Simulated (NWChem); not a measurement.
# One shape, several levels: InCl (SMILES [Cl][In])

Wanted: a comparison of 3 runs (B1LYP/6-31G*/LANL2DZ, S12h/6-31G*/SBKJC-VDZ, TDA-LRC-wPBE/x2c-SVPall) of InCl. 

The results are computed with NWChem 7.3.0.

3 further runs of the same task are left out: 1 that didn't finish, 2 set aside as unsound or not needed.

**Experimental background.**

These values, all taken from reference works, describe free InCl in the gas phase, not solid indium(I) chloride. In the ¹Σ ground state the bond length is 2.4012 Å [4]. Microwave spectroscopy gives Bₑ = 0.1090580 cm⁻¹ for ¹¹⁵In³⁵Cl in the X ¹Σ⁺ state [3], which corresponds to the same bond length. The harmonic wavenumber ωₑ of that state, from electronic band spectra, is 317.4 cm⁻¹ [3], to be compared with a computed harmonic value. In the excited A ³Π₀⁺ state the bond is shorter and stiffer: band spectra give rₑ = 2.333 Å, Bₑ = 0.1155 cm⁻¹ and ωₑ = 340.3 cm⁻¹ [3].

The dissociation energy D₀ of ¹¹⁵In³⁵Cl is given as 428 kJ/mol [1] and, from thermochemical data with spectroscopic evidence, as 4.44 eV [3], which is the same energy in other units. Another compilation gives 435 kJ/mol for the bond strength [2]. The difference of 7 kJ/mol is smaller than the effect of spin-orbit coupling, which lowers the separated atoms, chiefly indium, more than the molecule. A calculation that omits it overestimates the dissociation energy by roughly 20 kJ/mol (0.2 eV), before any other error.

The first ionisation energy is listed as 9.51 eV, a value that its source marks as less certain [6], while photoelectron spectroscopy gives a vertical value of 9.75 eV [3]. The latter is the one to set beside an energy difference computed at the geometry of the neutral molecule. In the ultraviolet, molecular absorption spectrometry uses a wavelength of 267.2 nm [5].

Microwave spectroscopy gives nuclear quadrupole coupling constants e²Qq of −657 MHz at indium and −13.7 MHz at chlorine [7]. A second compilation lists 657.48 MHz for ¹¹⁵In [8], which matches the microwave result in magnitude but not in sign, and is best read as a magnitude. The chlorine coupling is far weaker than in a free chlorine atom, as expected for a strongly ionic bond.

Sources

[1] a printed reference work, on Group 13 diatomic hydrides and halides
[2] a printed reference work, on melting points, boiling points and bond dissociation energies
[3] a printed reference work, on spectroscopic constants of diatomic indium halides
[4] a printed reference work, on bond properties of heteronuclear diatomic molecules
[5] a printed reference work, on molecular absorption spectrometry of diatomic metal halides
[6] a printed reference work, on gas-phase ionization energies and ion thermochemistry of chlorine compounds
[7] a printed reference work, on nuclear quadrupole coupling in group III compounds
[8] a printed reference work, on nuclear quadrupole resonance data for metal compounds

This is context; the session makes no direct comparison.

**1. The structure to begin with**

InCl has 2 atoms, charge 0, and is taken as a singlet. SMILES: `[Cl][In]`. The shape comes from GFN2-xTB, which is rough for such elements, and wasn't checked as a minimum.

Bond lengths: Cl1–In2 2.386 Å.

**2. A single-point energy at B1LYP/6-31G(d)/LANL2DZ (core potential, Cartesian functions) (run 1)**

File clin.nw:

```
start clin
title "ClIn"
memory 2200 mb
charge 0

geometry noautosym nocenter
 zmatrix
   Cl
   In 1 2.38566
 end
end

basis
 * library 6-31G* except In
 In library "lanl2dz ecp"
end

ecp
 In library "lanl2dz ecp"
end

dft
 xc becke88 0.75 lyp 1.0 hfexch 0.25
 mult 1
 grid medium
 convergence rabuck 15
 direct
 iterations 100
 vectors input hcore
 mulliken
end

task dft energy
```

On the command line:

```
$ nwchem clin.nw > clin.out
```

Standard output:

```text
[...]
          Wavefunction type:  closed shell.
          No. of atoms     :     2
          No. of electrons :    20
[...]
          Charge           :     0
          Spin multiplicity:     1
[...]
          AO basis - number of functions:    27
[...]
              XC Information
              --------------
                     Hartree-Fock (Exact) Exchange  0.250
                    Becke 1988 Exchange Functional  0.750
              Lee-Yang-Parr Correlation Functional  1.000
[...]
 d= 0,ls=0.0,diis     1   -450.1199717939 -4.61D+02  1.92D+00  5.72D+01     0.1
[...]
 d= 0,ls=0.5,diis    11   -462.1138615903 -3.02D-07  1.57D-06  5.97D-09     1.0
         Total DFT energy =     -462.113861591073
      One electron energy =     -661.537771883319
           Coulomb energy =      216.987263505419
    Exchange-Corr. energy =      -28.875962595475
 Nuclear repulsion energy =       11.312609382303
[...]
      Total Density - Mulliken Population Analysis
     ---------------------------------------------
    Atom       Charge   Shell Charges
 -----------   ------   -------------------------------------------------------
    1 Cl  17    17.50   2.00  1.99  5.97  1.44  3.59  0.59  1.96 -0.04
    2 In   3     2.50   0.40  1.56  0.43  0.10
[...]
```

It took 1.6 s on 1 thread of AMD EPYC 9R45 (Zen 5), shared host; peak memory 0.096 GiB.

**3. Energy and forces at S12h/6-31G(d)/SBKJC-VDZ (core potential, spherical functions, COSMO acetone) (run 2)**

File clin.xyz:

```xyz
2
ClIn gradient
Cl     0.000000     0.000000     0.000000
In     0.000000     0.000000     2.385660
```

File clin.nw:

```
start clin
title "ClIn gradient"
memory 2200 mb
charge 0

geometry units angstrom noautoz
load format xyz clin.xyz
end

basis spherical bse
* library 6-31G* except In
In library SBKJC-VDZ
end

ecp bse
In library SBKJC-VDZ
end

cosmo
dielec 20.493
end

dft
xc s12h
grid coarse
maxiter 150
mulliken
end

task dft gradient
```

On the command line:

```
$ nwchem clin.nw > clin.out
```

Standard output:

```text
[...]
 Group name             C4v
[...]
          Wavefunction type:  closed shell.
          No. of atoms     :     2
          No. of electrons :    38
[...]
          Charge           :     0
          Spin multiplicity:     1
[...]
          AO basis - number of functions:    49
[...]
              XC Information
              --------------
                         S12h Method XC Functional
                     Hartree-Fock (Exact) Exchange  0.250
                        Slater Exchange Functional  0.769 local
                S12h(GGA-part) Exchange Functional  0.750 non-local
            Perdew 1991 LDA Correlation Functional  1.000 local
           PerdewBurkeErnz. Correlation Functional  1.000 non-local
[...]
 d= 0,ls=0.0,diis     1   -649.4799881243 -7.29D+02  2.53D-02  1.86D-01     0.4
[...]
 d= 0,ls=0.0,diis     6   -649.5320361093 -6.85D-08  6.09D-06  9.52D-08     2.8
         Total DFT energy =     -649.532036109315
      One electron energy =    -1127.983532220090
           Coulomb energy =      444.401126958532
    Exchange-Corr. energy =      -45.021398940549
 Nuclear repulsion energy =       79.188265676120
    Dispersion correction =       -0.000042694203
[...]
      Total Density - Mulliken Population Analysis
     ---------------------------------------------
    Atom       Charge   Shell Charges
 -----------   ------   -------------------------------------------------------
    1 Cl  17    17.60   2.00  2.00  5.98  1.37  3.60  0.61  2.04  0.01
    2 In  21    20.40   0.85  3.39  1.13  2.56  0.93  0.31  1.06  0.15  6.19  2.99  0.85
[...]
  wavefunction    = closed shell
[...]
                         DFT ENERGY GRADIENTS
    atom               coordinates                        gradient
                 x          y          z           x          y          z
   1 Cl      0.000000   0.000000  -3.347029    0.000000   0.000000   0.031207
   2 In      0.000000   0.000000   1.161214    0.000000   0.000000  -0.031207
[...]
```

Run time: 4.2 s. Hardware: 1 thread of AMD EPYC 9R45 (Zen 5), shared host; peak memory 0.11 GiB.

**4. The excited states at TDA-LRC-wPBE/x2c-SVPall (DKH3) (run 3)**

File geom.nw:

```
start geom
memory total 2200 mb
charge 0

geometry units angstrom noautosym nocenter noautoz
  Cl     0.000000     0.000000     0.000000
  In     0.000000     0.000000     2.385660
end

basis spherical
  * library x2c-SVPall
end

relativistic
  douglas-kroll dk3
end

dft
  xc xwpbe 1.00 cpbe96 1.0 hfexch 1.00
  cam 0.3 cam_alpha 0.00 cam_beta 1.00
  grid fine
  direct
  maxiter 200
  mulliken
  print low
end

tddft
  cis
  nroots 4
  cdspectrum
end

task tddft energy
```

On the command line:

```
$ nwchem geom.nw > geom.out
```

Standard output:

```text
[...]
 d= 0,ls=0.0,diis     1  -6341.0664096396 -6.53D+03  1.97D-02  3.93D-01     3.9
[...]
 d= 0,ls=0.0,diis     7  -6341.1124155304 -6.15D-08  2.15D-06  3.47D-09    13.6
         Total DFT energy =    -6341.112415530403
      One electron energy =    -9097.284320891826
           Coulomb energy =     2760.531981620788
    Exchange-Corr. energy =     -189.132696170312
 Nuclear repulsion energy =      184.772619910946
[...]
      Total Density - Mulliken Population Analysis
     ---------------------------------------------
    Atom       Charge   Shell Charges
 -----------   ------   -------------------------------------------------------
    1 Cl  17    17.39   2.00  1.98  1.21  0.76  5.93  2.13  3.38  0.01
    2 In  49    48.61   2.00  2.00  2.00  2.00  1.62  0.32  6.00  5.99  5.85  0.44  0.32  9.99  9.87  0.22
[...]
         Spin multiplicity :       1
[...]
              XC Information
              --------------
              Hartree-Fock (Exact) Exchange   1.00
              LC-wPBE(h)Exchange Functional   1.00
     Perdew 1991 LDA Correlation Functional   1.00 local
    PerdewBurkeErnz. Correlation Functional   1.00 non-local
           Alpha           :  0.00
           Beta            :  1.00
           Gamma           :  0.30
[...]
         Wavefunction type : Restricted singlets & triplets
          No. of electrons :      66
[...]
  Root   1 singlet a              0.172871326 a.u.                4.7041 eV
[...]
     Dipole Oscillator Strength                    0.1622685815
[...]
     Total Oscillator Strength                     0.1622740256
[...]
  Root   2 singlet a              0.172871329 a.u.                4.7041 eV
[...]
     Dipole Oscillator Strength                    0.0000000000
[...]
     Total Oscillator Strength                     0.0000000000
[...]
     Dipole Oscillator Strength                    0.0000000000
[...]
     Total Oscillator Strength                     0.0000000356
[...]
  Root   1 triplet a              0.120169269 a.u.                3.2700 eV
[...]
  Root   2 triplet a              0.120169277 a.u.                3.2700 eV
[...]
  Root   3 triplet a              0.195899189 a.u.                5.3307 eV
[...]
  Root   4 triplet a              0.200746391 a.u.                5.4626 eV
[...]
```

Run time: 44 s. Hardware: 1 thread of AMD EPYC 9R45 (Zen 5), shared host; peak memory 0.12 GiB.

The roots found:

```
excited state  energy (eV)  strength      label
            1        4.704    0.1623  singlet a
            2        4.704    0.1623  singlet a
            3        5.631    0.0000  singlet a
            4        5.691    0.0000  singlet a
            5        3.270    0.0000  triplet a
            6        3.270    0.0000  triplet a
            7        5.331    0.0000  triplet a
            8        5.463    0.0000  triplet a
```

**5. All runs side by side**

```
run                                                                       level      task  core potential   energy (Eh)  dipole moment (D)  HOMO energy (eV)  LUMO energy (eV)  wall time
  1                  B1LYP/6-31G*/LANL2DZ (core potential, Cartesian functions)    energy     lanl2dz ecp   -462.113862               3.51             -7.01             -1.74      1.6 s
  2  S12h/6-31G*/SBKJC-VDZ (core potential, spherical functions, COSMO acetone)  gradient       SBKJC-VDZ   -649.532036               5.06             -6.78             -0.91      4.2 s
  3                                              TDA-LRC-wPBE/x2c-SVPall (DKH3)   excited               –  -6341.112416                  –                 –                 –       44 s
```

**6. Outcome**

| quantity | value |
| --- | --- |
| run 3: ground-state or mean-field energy | -6341.11242 Eh |
| run 3: lowest excitation energy | 3.27 eV |

In words: Totals of different functionals can't be ranked against each other. Some runs of one species differ in core potentials or relativity; totals across that change don't compare. All runs together took 50 s, the longest 44 s.
